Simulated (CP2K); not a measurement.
# GeO (SMILES [O]=[Ge]): B3LYP/6-31G(d) (spherical functions)

What is the vertical ionisation energy of GeO at B3LYP/6-31G* (spherical functions)? 

The calculation is run with CP2K 2026.2.

11 further runs of the same task are left out: 11 that didn't finish.

**What is known from experiment.**

Germanium monoxide is a closed-shell diatomic with ten valence electrons, isovalent with CO and SiO, and it has a short, strong and polar multiple bond.

The equilibrium Ge–O distance in the X ¹Σ⁺ ground state, compiled from spectroscopy, is 1.625 Å [2]. Two other reference works give 1.651 Å [3] and 1.650 Å [4] for the gaseous molecule. These are old values, too long by about 0.03 Å, and the shorter distance is the one to set beside a computed equilibrium geometry.

The harmonic wavenumber ωₑ of the ground state is 986.49 cm⁻¹, also a compiled spectroscopic value [2]. The observed stretching fundamental of ⁷⁴Ge¹⁶O in an inert gas matrix is 973 cm⁻¹ [5]. The two are different quantities: anharmonicity lowers the fundamental by roughly 9 cm⁻¹, and the matrix can shift it further. A harmonic calculation therefore belongs beside ωₑ.

For the strength of the bond, reference works give 669 kJ/mol [6] and, in an older compilation, a dissociation energy of 6.89 eV [7]; on a common scale they differ by about 4 kJ/mol. Both are somewhat higher than the later accepted value of roughly 660 kJ/mol. The polarity of the bond appears in a total dipole moment of 3.282 D for the gaseous molecule [1].

The compiled standard entropy of the gas, 219.91 J/(mol K) [8], is an old value, lower than later tables by about 4 J/(mol K).

Sources

[1] a printed reference work, on electric dipole moments of small molecules
[2] a printed reference work, on spectroscopic constants of ground-state diatomic molecules
[3] a printed reference work, on bond energies and lengths of gaseous monoxides
[4] a printed reference work, on bond properties of heteronuclear diatomic molecules
[5] a printed reference work, on vibrational frequencies of diatomic molecules and radicals
[6] a printed reference work, on melting points, boiling points and bond dissociation energies
[7] a printed reference work, on electron affinities and diatomic molecule dissociation energies
[8] a printed reference work, on germanium electrode potentials and thermodynamic data

This is context; the session makes no direct comparison.

### 1 The molecule

The species is GeO (2 atoms), meant as a singlet with charge 0. As SMILES, `[O]=[Ge]`. Geometry: relaxed at PBE0-D4/def2-TZVP.

Bond lengths: O1–Ge2 1.623 Å.

### 2 The energy at B3LYP/6-31G(d) (spherical functions)

Contents of job.inp:

```
&GLOBAL
    PROJECT_NAME job
    RUN_TYPE ENERGY
    PRINT_LEVEL MEDIUM
&END GLOBAL

&FORCE_EVAL
    METHOD QUICKSTEP
    &DFT
        BASIS_SET_FILE_NAME ./6_31gs.basis
        POTENTIAL_FILE_NAME POTENTIAL
        &QS
            METHOD GAPW
            EPS_DEFAULT 1.0E-10
        &END QS
        &MGRID
            CUTOFF 280
            REL_CUTOFF 50
            NGRIDS 4
        &END MGRID
        &POISSON
            PERIODIC NONE
            POISSON_SOLVER MULTIPOLE
        &END POISSON
        &SCF
            SCF_GUESS ATOMIC
            EPS_SCF 1.0E-07
            MAX_SCF 100
            ADDED_MOS 5
            &DIAGONALIZATION
                ALGORITHM STANDARD
            &END DIAGONALIZATION
            &MIXING
                METHOD DIRECT_P_MIXING
                ALPHA 0.4
            &END MIXING
        &END SCF
        &XC
            &XC_FUNCTIONAL
                &HYB_GGA_XC_B3LYP
                &END HYB_GGA_XC_B3LYP
            &END XC_FUNCTIONAL
            &HF
                FRACTION 0.2
                &SCREENING
                    EPS_SCHWARZ 1.0E-10
                &END SCREENING
                &MEMORY
                    MAX_MEMORY 1050
                &END MEMORY
            &END HF
        &END XC
        &PRINT
            &MOMENTS
                PERIODIC F
                REFERENCE COM
                MAX_MOMENT 1
            &END MOMENTS
            &MO ON
                ENERGIES T
                OCCUPATION_NUMBERS T
                NDIGITS 6
                &EACH
                    QS_SCF 0
                &END EACH
                ADD_LAST NUMERIC
            &END MO
            &LOWDIN ON
            &END LOWDIN
            &HIRSHFELD OFF
            &END HIRSHFELD
        &END PRINT
    &END DFT
    &SUBSYS
        &CELL
            ABC 7 7 8.6
            PERIODIC NONE
        &END CELL
        &COORD
            O      3.500000     3.500000     3.488715
            Ge     3.500000     3.500000     5.111285
        &END COORD
        &KIND O
            BASIS_SET 6-31Gs
            POTENTIAL ALL
            LEBEDEV_GRID 194
            RADIAL_GRID 100
        &END KIND
        &KIND Ge
            BASIS_SET 6-31Gs
            POTENTIAL ALL
            LEBEDEV_GRID 194
            RADIAL_GRID 100
        &END KIND
    &END SUBSYS
&END FORCE_EVAL
```

Command:

```console
$ OMP_NUM_THREADS=1 cp2k.psmp -i job.inp -o job.out
```

Standard output:

```text
CP2K| version string:                                       CP2K version 2026.2
[...]
 GLOBAL| Method name                                                        CP2K
[...]
 GLOBAL| Run type                                                         ENERGY
[...]
 DFT| Spin restricted Kohn-Sham (RKS) calculation                            RKS
 DFT| Multiplicity                                                             1
[...]
 DFT| Charge                                                                   0
[...]
 FUNCTIONAL| HYB_GGA_XC_B3LYP:
[...]
 QS| Method:                                                                GAPW
[...]
 QS| Density cutoff [a.u.]:                                                140.0
[...]
 QS| Relative density cutoff [a.u.]:                                        25.0
[...]
                             - Atoms:                                          2
[...]
                             - Spherical basis functions:                     46
[...]
 Number of electrons:                                                         40
[...]
     1 P_Mix/Diag. 0.40E+00    3.7     0.41571611     -2152.0167806473 -2.15E+03
[...]
    18 DIIS/Diag.  0.36E-06    0.8     0.00000008     -2151.9875467058  4.09E-12
  *** SCF run converged in    18 steps ***
[...]
  Overlap energy of the core charge distribution:               0.00002046558543
  Self energy of the core charge distribution:               -607.84542907314869
  Core Hamiltonian energy:                                  -1710.30949334329830
  Hartree energy:                                              83.24086049072409
  Exchange-correlation energy:                                -14.15524009152148
  Hartree-Fock Exchange energy:                               -17.10352041812008
[...]
                     Mulliken Population Analysis
 #  Atom  Element  Kind  Atomic population                           Net charge
       1     O        1          8.453412                             -0.453412
       2     Ge       2         31.546588                              0.453412
 # Total charge                             40.000000                 -0.000000
[...]
  Dipole moment [Debye]
    X=  0.1974909E-08 Y=  0.1974891E-08 Z=  0.2903144E+01  Total=      2.9031440
 ENERGY| Total FORCE_EVAL ( QS ) energy [hartree]          -2151.987546705796376
[...]
```

It took 18 s on 1 thread of Arm Neoverse V1, shared host; peak memory 0.34 GiB.

### 3 The doublet cation, same level

Contents of calc.inp:

```
&global
 project_name calc
 run_type ENERGY
 print_level MEDIUM
&end

&force_eval
 method Quickstep
 &dft
  basis_set_file_name ./6_31gs.basis
  potential_file_name POTENTIAL
  charge 1
  multiplicity 2
  lsd T
  &qs
   method GAPW
   eps_default 1.0E-10
  &end
  &mgrid
   cutoff 280
   rel_cutoff 50
   ngrids 4
  &end
  &poisson
   periodic NONE
   poisson_solver MULTIPOLE
  &end
  &scf
   scf_guess ATOMIC
   eps_scf 1.0E-06
   max_scf 50
   &ot ON
    minimizer DIIS
    preconditioner FULL_ALL
   &end
   &outer_scf
    eps_scf 1.0E-06
    max_scf 10
   &end
  &end
  &xc
   &xc_functional
    &hyb_gga_xc_b3lyp
    &end
   &end
   &hf
    fraction 0.2
    &screening
     eps_schwarz 1.0E-10
     screen_on_initial_p F
    &end
    &interaction_potential
     potential_type COULOMB
    &end
    &memory
     max_memory 1050
    &end
   &end
  &end
  &print
   &moments
    periodic F
    reference COM
    max_moment 1
   &end
   &mo_cubes
    nlumo 3
    nhomo -1
    write_cube F
   &end
   &lowdin ON
   &end
   &hirshfeld OFF
   &end
  &end
 &end
 &subsys
  &cell
   abc [angstrom] 7 7 8.6
   periodic NONE
  &end
  &coord
   SCALED T
   O    0.50000000   0.50000000   0.40566453
   Ge   0.50000000   0.50000000   0.59433547
  &end
  &kind O
   basis_set 6-31Gs
   potential ALL
   lebedev_grid 194
   radial_grid 100
  &end
  &kind Ge
   basis_set 6-31Gs
   potential ALL
   lebedev_grid 194
   radial_grid 100
  &end
 &end
&end
```

Command:

```console
$ OMP_NUM_THREADS=1 cp2k.psmp -i calc.inp -o calc.out
```

Standard output:

```text
CP2K| version string:                                       CP2K version 2026.2
[...]
 GLOBAL| Method name                                                        CP2K
[...]
 GLOBAL| Run type                                                         ENERGY
[...]
 DFT| Spin unrestricted (spin-polarized) Kohn-Sham calculation               UKS
 DFT| Multiplicity                                                             2
[...]
 DFT| Charge                                                                   1
[...]
 FUNCTIONAL| HYB_GGA_XC_B3LYP:
[...]
 QS| Method:                                                                GAPW
[...]
 QS| Density cutoff [a.u.]:                                                140.0
[...]
 QS| Relative density cutoff [a.u.]:                                        25.0
[...]
                             - Atoms:                                          2
[...]
                             - Spherical basis functions:                     46
[...]
 Number of electrons:                                                         20
[...]
     1 OT DIIS     0.15E+00    4.4     0.39841196     -2085.7570725138 -2.09E+03
[...]
    46 OT DIIS     0.15E+00    1.4     0.00000084     -2151.5801390611 -1.37E-07
  *** SCF run converged in    46 steps ***
[...]
  Overlap energy of the core charge distribution:               0.00002046555515
  Self energy of the core charge distribution:               -607.84542907314869
  Core Hamiltonian energy:                                  -1710.59306872520119
  Hartree energy:                                              83.65048968786327
  Exchange-correlation energy:                                -13.90839354014984
  Hartree-Fock Exchange energy:                               -17.05020583667609
[...]
                     Mulliken Population Analysis
 #  Atom  Element  Kind  Atomic population (alpha,beta) Net charge  Spin moment
       1     O        1         4.424122     3.739958    -0.164081     0.684164
       2     Ge       2        15.575878    15.260042     1.164081     0.315836
 # Total charge and spin       20.000000    19.000000     1.000000     1.000000
[...]
  Dipole moment [Debye]
    X= -0.7771303E-03 Y=  0.1693012E-02 Z=  0.2756437E+01  Total=      2.7564374
[...]
 HOMO - LUMO gap [eV] :    2.888275
 ENERGY| Total FORCE_EVAL ( QS ) energy [hartree]          -2151.580139061115460
[...]
```

It took 2.4 min on 1 thread of Arm Neoverse V1, shared host; peak memory 0.39 GiB.

### 4 What came out

Level: B3LYP/6-31G* (spherical functions).

```
                                          quantity           value
                         singlet GeO: total energy  -2151.98755 Eh
                        singlet GeO: dipole moment          2.90 D
                          singlet GeO: HOMO energy        -8.17 eV
                          singlet GeO: LUMO energy        -2.05 eV
                        singlet GeO: HOMO–LUMO gap         6.11 eV
                      doublet cation: total energy  -2151.58014 Eh
doublet cation: HOMO energy (highest over α and β)       -16.93 eV
 doublet cation: LUMO energy (lowest over α and β)       -14.04 eV
                              doublet cation: ⟨S²⟩           0.760
vertical ionisation energy (to the doublet cation)       11.086 eV
```

The vertical ionisation energy comes to 11.09 eV (1070 kJ/mol). −ε(HOMO) before ionisation, 8.17 eV, is 2.92 eV below this ionisation energy.
